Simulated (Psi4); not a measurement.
**SiH4 (silane) at DLPNO-CCSD(T)/def2-SVPD (density fitting, density fitting for correlation, pno convergence tight)**

Aim: the energy change on altering one bond length of SiH4 (silane) at DLPNO-CCSD(T)/def2-SVPD (density fitting, density fitting for correlation, pno convergence tight), from 2 runs. 

The results are computed with Psi4 1.11.

**Experimental background.**

All values here are for the gas-phase molecule and come from reference works, so they suit general comparison rather than fine tests. The Si–H bond length is given as 1.480 ± 0.005 Å [3], with 1.479 Å [1] and 1.481 Å [2] beside it.

The vibrational fundamentals include the symmetric stretch ν₁ (a₁) at 2187.0 cm⁻¹, the antisymmetric stretch ν₃ (t₂) at 2190.6 cm⁻¹ and the bend ν₄ (t₂) at 914.2 cm⁻¹ [7]. Anharmonicity puts the observed stretches roughly 80 cm⁻¹ below harmonic frequencies, far more than the gap between the two.

The standard enthalpy of formation of the gas is 34.3 kJ/mol [4]; another compilation gives 8.2 kcal/mol at 298.15 K [6], which is the same value within rounding. Relative to a static reaction energy from solid silicon and H₂, zero-point motion raises the enthalpy by about 20 kJ/mol, and thermal terms at room temperature lower it by about 10 kJ/mol.

The first ionisation energy is 11.00 ± 0.02 eV [10]. This corresponds to the adiabatic threshold; vertical ionisation lies more than 1 eV higher, because the cation distorts strongly from the tetrahedral shape.

For the Si 2p core level, Rydberg series limits in soft X-ray absorption lie at 107.2 eV (2p₃/₂) and 107.8 eV (2p₁/₂) [9]. The difference of 0.6 eV is the spin-orbit splitting. Photoelectron spectroscopy gives a Si 2p binding energy of 107.1 eV [12], slightly below both limits.

Gas-kinetic measurements give Arrhenius activation energies for hydrogen abstraction. For attack by CF₃ they are 4.9 kcal/mol with SiH₄ and 6.0 kcal/mol with SiD₄; for CH₃ they are 6.9 and 8.2 kcal/mol [8]. Deuteration thus raises the activation energy by 1.1 and 1.3 kcal/mol, in the direction expected from the lower zero-point energy of the Si–D bond. These are fitted rate parameters, not classical barrier heights.

The remaining values are less secure. The bend ν₂ (e) is listed at 974.6 cm⁻¹ [7], a little above the usual value of about 970 cm⁻¹. Stretching frequencies of 2180 cm⁻¹ (symmetric) and 2183 cm⁻¹ (antisymmetric) [1] are old and several cm⁻¹ too low. A formation enthalpy of 30.54 kJ/mol [5] is likewise an older figure, below the now usual 34 kJ/mol. The average dipole polarizability of 5.44 × 10⁻²⁴ cm³ [11] is unusually high, the usual value being about 4.8 × 10⁻²⁴ cm³.

Sources

[1] a printed reference work, on XH stretching frequencies of simple hydrides
[2] a printed reference work, on equilibrium geometries of small hydride molecules
[3] a printed reference work, on bond lengths and angles of inorganic molecules
[4] a printed reference work, on standard thermodynamic data of inorganic substances
[5] a printed reference work, on standard thermochemical data of inorganic and organic substances
[6] a printed reference work, on standard thermochemical properties of inorganic compounds
[7] a printed reference work, on vibrational frequencies of small polyatomic molecules
[8] a printed reference work, on gas-phase hydrogen abstraction by radicals from silanes
[9] a printed reference work, on synchrotron absorption and photoionization spectroscopy of molecules
[10] a printed reference work, on ionisation energies of gas-phase atoms and small molecules
[11] a printed reference work, on average electric dipole polarizabilities of molecules
[12] a printed reference work, on core-level binding energies from photoelectron spectroscopy

This is context; the session makes no direct comparison.

## 1. Starting point

SiH4: 5 atoms, total charge 0, spin state singlet. As SMILES, `[SiH4]`. Geometry: relaxed at PBE0-D4/def2-TZVP.

Bond lengths: Si1–H2 1.485 Å, Si1–H3 1.485 Å, Si1–H4 1.485 Å, Si1–H5 1.485 Å. Angles: H2–Si1–H3 109.5°, H2–Si1–H4 109.5°, H2–Si1–H5 109.5°, H3–Si1–H4 109.5°, H3–Si1–H5 109.5°, H4–Si1–H5 109.5°.

## 2. The energy at DLPNO-CCSD(T)/def2-SVPD (density fitting, density fitting for correlation, pno convergence tight)

Contents of job.py:

```python
import psi4

psi4.set_memory(1600000000)
psi4.set_num_threads(1)
psi4.core.set_output_file('output.dat', False)

mol = psi4.geometry("""
0 1
Si     0.000000     0.000000    -0.000100
H      0.967600    -0.688400     0.890900
H     -1.331000     0.044900     0.656000
H     -0.105100    -0.740300    -1.282600
H      0.468500     1.383800    -0.264200
units angstrom
symmetry c1
""")

psi4.set_options(dict(basis='def2-SVPD', scf_type='df', freeze_core=True, pno_convergence='tight'))

result = psi4.energy("dlpno-ccsd(t)")
print(f'total energy {result:.8f} hartree = {result * 27.211386:.5f} eV')
```

Started as:

```console
$ python job.py
```

output.dat:

```text
[...]
  Running in c1 symmetry.
[...]
  Nuclear repulsion =   21.270588269772578
[...]
  Multiplicity = 1
[...]
  Nalpha       = 9
  Nbeta        = 9
[...]
    Number of basis functions: 56
[...]
   @DF-RHF iter   1:  -291.13355077504735   -4.84544e-01   2.07027e-03 DIIS/ADIIS
[...]
    Orbital Energies [Eh]
    ---------------------
    Doubly Occupied:
       1A    -68.759370     2A     -6.128649     3A     -4.238996
       4A     -4.238996     5A     -4.238996     6A     -0.728524
       7A     -0.485303     8A     -0.485278     9A     -0.485261
[...]
  @DF-RHF Final Energy:  -291.15616164513813
   => Energetics <=
    Nuclear Repulsion Energy =             21.2705882697725777
    One-Electron Energy =                -445.2747569016559623
    Two-Electron Energy =                 132.8480069867453039
    Total Energy =                       -291.1561616451380701
[...]
 Multipole Moments:
 ------------------------------------------------------------------------------------
     Multipole            Electronic (a.u.)      Nuclear  (a.u.)        Total (a.u.)
 ------------------------------------------------------------------------------------
 L = 1.  Multiply by 2.5417464519 to convert [e a0] to [Debye]
 Dipole X            :         -0.0000016            0.0000000           -0.0000016
 Dipole Y            :         -0.0000093            0.0000000           -0.0000093
 Dipole Z            :         -0.0006452            0.0004094           -0.0002359
 Magnitude           :                                                    0.0002361
[...]
   * WARNING: This answer will likely vary from one obtained by a energy('dlpno-mp2') call
                due to lack of a semi-canonical MP2 prescreening step in DLPNO-MP2, as well
[...]
  @LCCSD(T) iter   3:  -0.002859271185 -7.362e-09  1.481e-08        0
[...]
```

Standard output:

```text
total energy -291.31122533 hartree = -7926.98220 eV
```

Wall time 6.3 s (1 thread of Intel Xeon Platinum 8259CL at 2.50GHz (Skylake/Cascade Lake), shared host); peak memory 0.23 GiB.

## 3. The distorted shape, same level

Contents of job.dat:

```
memory 1600 MB

molecule m {
  0 1
  Si    -0.093712    -0.276795     0.052727
  H      0.873888    -0.965195     0.943727
  H     -1.424712    -0.231895     0.708827
  H     -0.198812    -1.017095    -1.229773
  H      0.468500     1.383800    -0.264200
  symmetry c1
}

set basis def2-SVPD
set scf_type df
set freeze_core true
set pno_convergence tight

energy("dlpno-ccsd(t)")
print_variables()
```

Started as:

```console
$ psi4 job.dat job.out -n 1
```

job.out:

```text
[...]
  Running in c1 symmetry.
[...]
  Nuclear repulsion =   20.378053572014480
[...]
  Multiplicity = 1
[...]
  Nalpha       = 9
  Nbeta        = 9
[...]
    Number of basis functions: 56
[...]
   @DF-RHF iter   1:  -291.11242540007680   -5.62991e-01   1.99365e-03 DIIS/ADIIS
[...]
    Orbital Energies [Eh]
    ---------------------
    Doubly Occupied:
       1A    -68.782651     2A     -6.147243     3A     -4.257832
       4A     -4.257831     5A     -4.257269     6A     -0.719760
       7A     -0.491708     8A     -0.491669     9A     -0.442155
[...]
  @DF-RHF Final Energy:  -291.13441261739831
   => Energetics <=
    Nuclear Repulsion Energy =             20.3780535720144798
    One-Electron Energy =                -443.3286962835996974
    Two-Electron Energy =                 131.8162300941868637
    Total Energy =                       -291.1344126173983113
[...]
 Multipole Moments:
 ------------------------------------------------------------------------------------
     Multipole            Electronic (a.u.)      Nuclear  (a.u.)        Total (a.u.)
 ------------------------------------------------------------------------------------
 L = 1.  Multiply by 2.5417464519 to convert [e a0] to [Debye]
 Dipole X            :         -0.1413927            0.0767232           -0.0646695
 Dipole Y            :         -0.4176404            0.2266156           -0.1910248
 Dipole Z            :          0.0790823           -0.0428408            0.0362415
 Magnitude           :                                                    0.2049050
[...]
   * WARNING: This answer will likely vary from one obtained by a energy('dlpno-mp2') call
                due to lack of a semi-canonical MP2 prescreening step in DLPNO-MP2, as well
[...]
  @LCCSD(T) iter   3:  -0.003157846932 -7.653e-09  1.655e-08        1
[...]
  "DLPNO PNO TRUNCATION ERROR"      =>      -0.000008484848
  "DLPNO SC-LMP2 PAIR ENERGY"       =>       0.000000000000
[...]
```

Wall time 6.9 s (1 thread of Intel Xeon Platinum 8259CL at 2.50GHz (Skylake/Cascade Lake), shared host); peak memory 0.23 GiB.

## 4. Results

Level: DLPNO-CCSD(T)/def2-SVPD (density fitting, density fitting for correlation, pno convergence tight), 5 core orbitals frozen.

| quantity | value |
| --- | --- |
| first shape: total energy | -291.31123 Eh |
| first shape: HOMO energy (Hartree–Fock orbitals) | -13.20 eV |
| first shape: LUMO energy (Hartree–Fock orbitals) | 2.22 eV |
| first shape: HOMO–LUMO gap (Hartree–Fock orbitals) | 15.42 eV |
| first shape: correlation energy (5 core orbitals frozen) | -155.1 mEh |
| first shape: (T) correction | -2.86 mEh |
| first shape: T1 diagnostic | 0.011 |
| distorted shape: total energy | -291.29166 Eh |
| distorted shape: HOMO energy (Hartree–Fock orbitals) | -12.03 eV |
| distorted shape: LUMO energy (Hartree–Fock orbitals) | 2.19 eV |
| distorted shape: HOMO–LUMO gap (Hartree–Fock orbitals) | 14.22 eV |
| distorted shape: correlation energy (5 core orbitals frozen) | -157.3 mEh |
| distorted shape: (T) correction | -3.16 mEh |
| distorted shape: T1 diagnostic | 0.012 |
| energy change with the Si1–H5 bond stretched from 1.485 to 1.782 Å | 0.532 eV |

What this shows: With the Si1–H5 bond stretched from 1.485 to 1.782 Å the energy rises by 0.53 eV (12.3 kcal/mol). The first shape isn't relaxed at this level, so the change isn't measured from a minimum. The triples (first shape) make up 1.8 % of the correlation energy. The triples (distorted shape) make up 2.0 % of the correlation energy.
